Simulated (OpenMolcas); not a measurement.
# One shape, several levels: SiH (SMILES [SiH])

We compute a comparison of 6 runs (UHF/cc-pVDZ, U-r2SCAN/cc-pVDZ, UM06-2X/cc-pVDZ, UPBE/cc-pVDZ, USVWN5/cc-pVDZ, ROCCSD(T)/cc-pVDZ) of SiH. 

The calculation is run with OpenMolcas 26.06.

**Experimental background.**

Silylidyne, SiH: measured properties of the free radical

All values refer to the gas-phase diatomic molecule and, apart from the plasma measurement, describe its ground state. All are taken from reference works.

Electronic spectroscopy gives the rotational constant of the X ²Π state, B_e = 7.500 cm⁻¹ [5]. For ²⁸SiH this constant corresponds to the compiled bond lengths, which are 1.520 Å [2] and 1.521 Å [3].

For the vibration, molecular spectroscopy gives a harmonic wavenumber ω_e of 2045 cm⁻¹ for ²⁸SiH [4], while another compilation has 2041.8 cm⁻¹ [2]. Both are harmonic constants, so they compare directly with a calculated harmonic frequency and not with an anharmonic fundamental.

Laser-induced fluorescence detects the radical in silane or disilane plasmas, where it is excited from X ²Π to A ²Δ at 413 nm [6]. This corresponds to a photon energy of about 3.0 eV.

The compiled dissociation energy D₀ is 3.06 eV [4]. It is counted from the lowest vibrational level, so a well depth calculated without zero-point energy should be larger by roughly 0.13 eV, which far exceeds the last digit quoted.

Compiled thermochemical data give an enthalpy of formation from the elements of 376.6 ± 8.4 kJ/mol at 298 K [1]. That uncertainty, nearly 0.1 eV, limits how closely the value can test a calculated energy.

Sources

[1] a printed reference work, on enthalpies of formation of free radicals
[2] a printed reference work, on ab initio calculations of small molecule properties
[3] a printed reference work, on bond force constants and lengths of diatomic molecules
[4] a printed reference work, on spectroscopic constants of diatomic molecules
[5] a printed reference work, on spectroscopic constants of diatomic molecules
[6] a printed reference work, on laser-induced fluorescence detection of plasma species

The runs below aren't set against these values.

**1. The molecule**

SiH: 2 atoms, total charge 0, spin state doublet. SMILES: `[SiH]`. The Si1–H2 distance was set to 2.654 Å, away from the relaxed value.

**2. The energy at UHF/cc-pVDZ (run 1)**

run.inp

```
&GATEWAY
  BasLib
  $CurrDir
  Coord
  2
  angstrom
  Si       0.000000       0.000000      -1.137440
  H        0.000000       0.000000       1.516560
  Basis
  cc-pVDZ
  Group
  NoSym

&SEWARD

&SCF
  UHF
  Spin
  2
  Thresholds
  1e-10 1e-07 1e-07 1e-05
  PrOrbitals
  1 1
```

The basis set cc-pVDZ is read from a file made from the Basis Set Exchange's data (not shown).

Launch:

```sh
$ export MOLCAS_MEM=1860
$ pymolcas run.inp > run.log
```

Log:

```text
--- Start Module: gateway ---
[...]
--- Stop Module: gateway /rc=_RC_ALL_IS_WELL_ ---
--- Start Module: seward ---
[...]
      Basis functions           23
--- Stop Module: seward /rc=_RC_ALL_IS_WELL_ ---
--- Start Module: scf ---
[...]
       Convergence after  24 Iterations
[...]
::    Total SCF energy                               -289.3563724180
[...]
      Total spin, S                                     0.8396788845
[...]
      Total electronic charge=   15.000000
      Total            charge=   -0.000000
[...]
      Dipole Moment (debye):
      Origin of the operator (angstrom)=    0.0000    0.0000   -1.0452
                   X= -6.2124E-16               Y= -8.2589E-16               Z= -6.1007E-01           Total=  6.1007E-01
      Quadrupole Moment (debye*angstrom):
[...]
--- Stop Module: scf /rc=_RC_ALL_IS_WELL_ ---
[...]
```

Run time: 1.7 s. Hardware: 1 thread of Arm Neoverse V2, shared host; peak memory 0.37 GiB.

**3. A single-point energy at U-r2SCAN/cc-pVDZ (run 2)**

run.inp

```
&gateway
  baslib=$CurrDir
  coord
  2
  angstrom
  Si       0.000000       0.000000      -1.137440
  H        0.000000       0.000000       1.516560
  basis=cc-pVDZ
  group=NoSym

&seward
  gridinput
  Grid=UltraFine
  End of Grid

&scf
  uhf
  spin=2
  ksdft=2
  1.0 MGGA_X_R2SCAN
  1.0 MGGA_C_R2SCAN
  thresholds=1e-10 1e-07 1e-07 1e-05
  prorbitals=1 1
```

The basis set cc-pVDZ is read from a file made from the Basis Set Exchange's data (not shown).

Launch:

```sh
$ export MOLCAS_MEM=1860
$ pymolcas run.inp > run.log
```

Log:

```text
--- Start Module: gateway ---
[...]
--- Stop Module: gateway /rc=_RC_ALL_IS_WELL_ ---
--- Start Module: seward ---
[...]
      Basis functions           23
--- Stop Module: seward /rc=_RC_ALL_IS_WELL_ ---
--- Start Module: scf ---
[...]
       Convergence after  49 Iterations
[...]
::    Total KS-DFT energy                            -289.8660712627
[...]
      Total spin, S                                     0.7075121150
[...]
      Total electronic charge=   15.000000
      Total            charge=   -0.000000
[...]
      Dipole Moment (debye):
      Origin of the operator (angstrom)=    0.0000    0.0000   -1.0452
                   X= -1.3814E-10               Y=  4.7957E-11               Z= -1.5730E+00           Total=  1.5730E+00
      Quadrupole Moment (debye*angstrom):
[...]
--- Stop Module: scf /rc=_RC_ALL_IS_WELL_ ---
[...]
```

It took 15 s on 1 thread of Arm Neoverse V2, shared host; peak memory 0.37 GiB.

Runs 3 to 5 aren't shown in full; the table further down has their settings and results.

**4. A single-point energy at ROCCSD(T)/cc-pVDZ (run 6)**

run.input

```
>>> EXPORT MOLCAS_PRINT=2

&gateway
 baslib=$CurrDir
 coord
 2
 angstrom
 Si       0.000000       0.000000      -1.137440
 H        0.000000       0.000000       1.516560
 basis=cc-pVDZ
 group=NoSym

&seward

&scf
 uhf
 spin=2
 thresholds=1e-10 1e-07 1e-07 1e-05
 prorbitals=1 1

&rasscf
 fileorb=$Project.UnaOrb
 spin=2
 nactel=1 0 0
 inactive=7
 ras2=1
 outorbitals=Canonical
 orblisting=Nothing

&motra
 jobiph
 frozen=5

&ccsdt
 cct
 triples=3
 iterations=80
 accuracy=1e-08
 extrapolation=5 4
```

The basis set cc-pVDZ is read from a file made from the Basis Set Exchange's data (not shown).

Launch:

```sh
$ export MOLCAS_MEM=1860
$ pymolcas run.input > run.log
```

Log:

```text
--- Start Module: gateway ---
[...]
--- Stop Module: gateway /rc=_RC_ALL_IS_WELL_ ---
[...]
      Basis functions           23
[...]
       Convergence after  24 Iterations
[...]
::    Total SCF energy                               -289.3563724180
[...]
      Total spin, S                                     0.8396788845
[...]
      Number of active orbitals                  1
[...]
      Spin quantum number                      0.5
[...]
      Active orbitals                            1
[...]
      Number of CSFs                             1
[...]
      Number of root(s) required                 1
[...]
      Convergence after 11 iterations
[...]
      printout of CI-coefficients larger than  0.05 for root  1
      energy=    -289.317929
      conf/sym  1     Coeff  Weight
             1  u   1.00000 1.00000
      Natural orbitals and occupation numbers for root  1
      sym 1:   1.000000
      ************************************************************************************************************************
      *                                                    Final results                                                     *
[...]
::    RASSCF root number  1 Total energy:   -289.31792883
[...]
      Total electronic charge=   15.000000
      Total            charge=   -0.000000
[...]
      Dipole Moment (debye):
      Origin of the operator (angstrom)=    0.0000    0.0000   -1.0452
                   X= -7.2653E-13               Y= -5.6378E-13               Z= -3.4211E+00           Total=  3.4211E+00
      Quadrupole Moment (debye*angstrom):
[...]
--- Start Module: motra ---
[...]
      *** WARNING: Default frozen orbitals is overwritten by user input.
      *** Default values:   2
[...]
--- Stop Module: motra /rc=_RC_ALL_IS_WELL_ ---
--- Start Module: ccsdt ---
[...]
      Convergence after                    22  Iterations
      Total energy (diff) :    -289.43356334      -0.00000000
[...]
 METHOD                       : CCSD+T(CCSD)+<T3(1)WT1>+<T3(1)UT2> = CCSD(T)
[...]
       CCSD     =      -289.4335633356921
[...]
--- Stop Module: ccsdt /rc=_RC_ALL_IS_WELL_ ---
[...]
```

It took 2.4 s on 1 thread of Arm Neoverse V2, shared host; peak memory 0.37 GiB.

**5. The series**

| run | level | integration grid | frozen core orbitals | energy (Eh) | dipole moment (D) | HOMO energy (eV) | LUMO energy (eV) | wall time |
| --- | --- | --- | --- | --- | --- | --- | --- | --- |
| 1 | UHF/cc-pVDZ | – | – | -289.356372 | 0.61 | -8.30 | -0.10 | 1.7 s |
| 2 | U-r2SCAN/cc-pVDZ | UltraFine | – | -289.866071 | 1.57 | -5.22 | -4.40 | 15 s |
| 3 | UM06-2X/cc-pVDZ | UltraFine | – | -289.865363 | 1.82 | -6.55 | -2.67 | 14 s |
| 4 | UPBE/cc-pVDZ | UltraFine | – | -289.747790 | 2.07 | -4.94 | -4.67 | 4.5 s |
| 5 | USVWN5/cc-pVDZ | UltraFine | – | -288.721333 | 2.03 | -4.84 | -4.84 | 3.3 s |
| 6 | ROCCSD(T)/cc-pVDZ | – | 5 | -289.438795 | – | – | – | 2.4 s |

**6. Outcome**

| quantity | value |
| --- | --- |
| run 6: total energy | -289.43880 Eh |
| run 6: (T) correction | -5.23 mEh |

Over runs 1, 2, 3, 4, 5 the dipole moment (its size) runs from 0.61 D (UHF/cc-pVDZ) to 2.07 D (UPBE/cc-pVDZ). Totals of different functionals can't be ranked against each other. Spin contamination of the reference: run 1 ⟨S²⟩ = 1.54, run 2 ⟨S²⟩ = 1.21, run 3 ⟨S²⟩ = 1.14, run 4 ⟨S²⟩ = 0.91. Where it is this large, the reference is a mixture of spin states, and values that rest on it are in doubt. All runs together took 40 s, the longest 15 s.
